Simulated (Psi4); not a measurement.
**ClCs (CsCl): CCD/LANL2DZ (Cholesky decomposition, core potential, Cholesky for correlation, Cartesian functions)**

Aim: the energy change on altering one bond length of ClCs (CsCl) at CCD/LANL2DZ (Cholesky decomposition, core potential, Cholesky for correlation, Cartesian functions), from 2 runs. 

Program for the calculation: Psi4 1.11.

**What is known from experiment.**

The equilibrium Cs–Cl distance is 2.9063 Å by microwave spectroscopy, a compiled value [2]; another compilation gives 2.91 Å [1], which is the same length to fewer decimals. Two compiled bond energies refer to the diatomic molecule: 435 kJ/mol [4], an older figure that later values slightly exceed, and 105 kcal/mol [5], which is about 4 kJ/mol higher. Separation into the ions Cs⁺ and Cl⁻ takes 4.870 eV, a compiled experimental De [3]. This is a different quantity from the energy needed to form neutral atoms, and it is larger by about 0.3 eV, because ionizing caesium costs more than chlorine returns on taking up the electron. The equilibrium distance and De both refer to the potential minimum and can be set directly beside a static calculation, whereas a dissociation energy counted from the vibrational ground state is smaller by the zero-point energy, roughly 0.01 eV.

The compiled electric dipole moments are 10.36 D [1], 10.42 D [7] and 10.5 D [6]. The last is an old value, slightly above the modern one of about 10.4 D. For the quadrupole coupling of the ³⁵Cl nucleus, a magnitude of 3 MHz is compiled [8]; this is a rough, old figure, and later measurements give a smaller coupling, so it indicates only that the coupling is weak and is no test of a calculated field gradient.

Sources

[1] a printed reference work, on dipole moments and bond data of small molecules
[2] a printed reference work, on bond lengths and angles of gas-phase inorganic molecules
[3] a printed reference work, on ionic bond model for alkali halide molecules
[4] a printed reference work, on melting points, boiling points and bond dissociation energies
[5] a printed reference work, on polar covalence and bond energies of gaseous halides
[6] a printed reference work, on ionic character and dipole moments of diatomics
[7] a printed reference work, on bond lengths and dipole moments of small molecules
[8] a printed reference work, on nuclear quadrupole coupling in diatomic halides

The runs below aren't set against these values.

### 1 The system as given

ClCs: 2 atoms, total charge 0, spin state singlet. SMILES: `[Cl][Cs]`. The bond length is the measured one.

Bond lengths: Cl1–Cs2 2.906 Å.

### 2 A single-point energy at CCD/LANL2DZ (Cholesky decomposition, core potential, Cholesky for correlation, Cartesian functions)

clcs.in reads:

```
memory 1.6 GB

molecule molecule1 {
  0 1
  Cl     0.00000000     0.00000000     0.00000000
  Cs     0.00000000     0.00000000     5.49205812
  units au
}

set {
  basis           LANL2DZ
  num_frozen_docc 0
  cc_type         cd
  scf_type        cd
}

e = energy('ccd')
```

Run with:

```
$ psi4 -i clcs.in -o clcs.out -n 1
```

clcs.out:

```text
Psi4 1.11 release

   => Loading Basis Set <=

    Name: LANL2DZ
    Role: ORBITAL
    Keyword: BASIS

    !!!  WARNING: ECP capability is in beta. Please check occupations closely.  !!!

         ---------------------------------------------------------
                                   SCF
                              RHF Reference
                        1 Threads,   1525 MiB Core
         ---------------------------------------------------------

  ==> Geometry <==

    Molecular point group: c2v
    Full point group: C_inf_v

    Geometry (in Bohr), charge = 0, multiplicity = 1:

[... 84 lines left out ...]
   @RHF iter   2:   -34.37934226717768   -4.49653e-02   4.93803e-03 DIIS/ADIIS
[... 3 lines left out ...]
   @RHF iter   6:   -34.38155439205904   -1.37456e-07   2.53234e-06 DIIS
[... 3 lines left out ...]
  Energy and wave function converged.
[... 30 lines left out ...]
    One-Electron Energy =                 -81.6721169074145479
[... 17 lines left out ...]
 Dipole Y            :          0.0000000            0.0000000            0.0000000
[... 64 lines left out ...]
  LS_THC_WEIGHTS_TOLERANCE      => (empty)
[... 57 lines left out ...]
  RMS_MOGRAD_CONVERGENCE        => (empty)
[... 48 lines left out ...]
	CD-MP2 Total Energy (a.u.)         :   -34.41223989415496
[... 15 lines left out ...]
 ==============================================================================
 ===================== DF-CCD ITERATIONS ARE CONVERGED ========================
 ==============================================================================

	=======================================================================
	================ CCD FINAL RESULTS ====================================
	=======================================================================
	Nuclear Repulsion Energy (a.u.)    :    11.47110948636501
	SCF Energy (a.u.)                  :   -34.38155439581384
	REF Energy (a.u.)                  :   -34.38155439581384
	CD-CCD Correlation Energy (a.u.)   :    -0.03475190905552
	CD-CCD Total Energy (a.u.)         :   -34.41630630486936
	=======================================================================

	total time  =          0 seconds =       0.00 minutes

    Psi4 run time: 0:00:00.67
```

Wall time 1.6 s (1 thread of Intel Xeon 6975P-C (Granite Rapids), shared host); peak memory 0.18 GiB.

### 3 The distorted shape at the same level

job.dat reads:

```
memory 1.6 GB

molecule {
  0 1
  Cl     0.01271597    -0.06346645     0.13438409
  Cs    -0.31671432    -0.02346662     5.22276081
  units bohr
}

set {
  basis LANL2DZ
  reference rhf
  num_frozen_docc 0
  cc_type cd
  scf_type cd
}

energy("ccd")
```

Run with:

```
$ psi4 job.dat job.out -n 1
```

job.out:

```text
Psi4 1.11 release

   => Loading Basis Set <=

    Name: LANL2DZ
    Role: ORBITAL
    Keyword: BASIS

    !!!  WARNING: ECP capability is in beta. Please check occupations closely.  !!!

         ---------------------------------------------------------
                                   SCF
                              RHF Reference
                        1 Threads,   1525 MiB Core
         ---------------------------------------------------------

  ==> Geometry <==

    Molecular point group: c2v
    Full point group: C_inf_v

    Geometry (in Bohr), charge = 0, multiplicity = 1:

[... 84 lines left out ...]
   @RHF iter   2:   -34.35586565617314   -4.72617e-02   5.01225e-03 DIIS/ADIIS
[... 3 lines left out ...]
   @RHF iter   6:   -34.35815821789502   -1.91662e-07   3.01932e-06 DIIS
[... 3 lines left out ...]
  Energy and wave function converged.
[... 30 lines left out ...]
    One-Electron Energy =                 -83.3756448275600519
[... 17 lines left out ...]
 Dipole Y            :          0.0000000            0.0000000            0.0000000
[... 64 lines left out ...]
  LS_THC_WEIGHTS_TOLERANCE      => (empty)
[... 57 lines left out ...]
  RMS_MOGRAD_CONVERGENCE        => (empty)
[... 48 lines left out ...]
	CD-MP2 Total Energy (a.u.)         :   -34.38858020983916
[... 15 lines left out ...]
 ==============================================================================
 ===================== DF-CCD ITERATIONS ARE CONVERGED ========================
 ==============================================================================

	=======================================================================
	================ CCD FINAL RESULTS ====================================
	=======================================================================
	Nuclear Repulsion Energy (a.u.)    :    12.35491214713527
	SCF Energy (a.u.)                  :   -34.35815822338382
	REF Energy (a.u.)                  :   -34.35815822338382
	CD-CCD Correlation Energy (a.u.)   :    -0.03444702005994
	CD-CCD Total Energy (a.u.)         :   -34.39260524344376
	=======================================================================

	total time  =          0 seconds =       0.00 minutes

    Psi4 run time: 0:00:00.66
```

It took 1.7 s on 1 thread of Intel Xeon 6975P-C (Granite Rapids), shared host; peak memory 0.18 GiB.

### 4 What came out

Level: CCD/LANL2DZ (Cholesky decomposition, core potential, Cholesky for correlation, Cartesian functions).

```
                                                           quantity         value
                                          first shape: total energy  -34.41631 Eh
                   first shape: HOMO energy (Hartree–Fock orbitals)      -7.87 eV
                   first shape: LUMO energy (Hartree–Fock orbitals)      -0.20 eV
                 first shape: HOMO–LUMO gap (Hartree–Fock orbitals)       7.68 eV
                                    first shape: correlation energy     -34.8 mEh
                                      distorted shape: total energy  -34.39261 Eh
               distorted shape: HOMO energy (Hartree–Fock orbitals)      -7.88 eV
               distorted shape: LUMO energy (Hartree–Fock orbitals)      -0.09 eV
             distorted shape: HOMO–LUMO gap (Hartree–Fock orbitals)       7.79 eV
                                distorted shape: correlation energy     -34.4 mEh
energy change with the Cl1–Cs2 bond shortened from 2.906 to 2.698 Å      0.645 eV
```

With the Cl1–Cs2 bond shortened from 2.906 to 2.698 Å the energy rises by 0.64 eV (14.9 kcal/mol). The first shape isn't relaxed at this level, so the change isn't measured from a minimum.
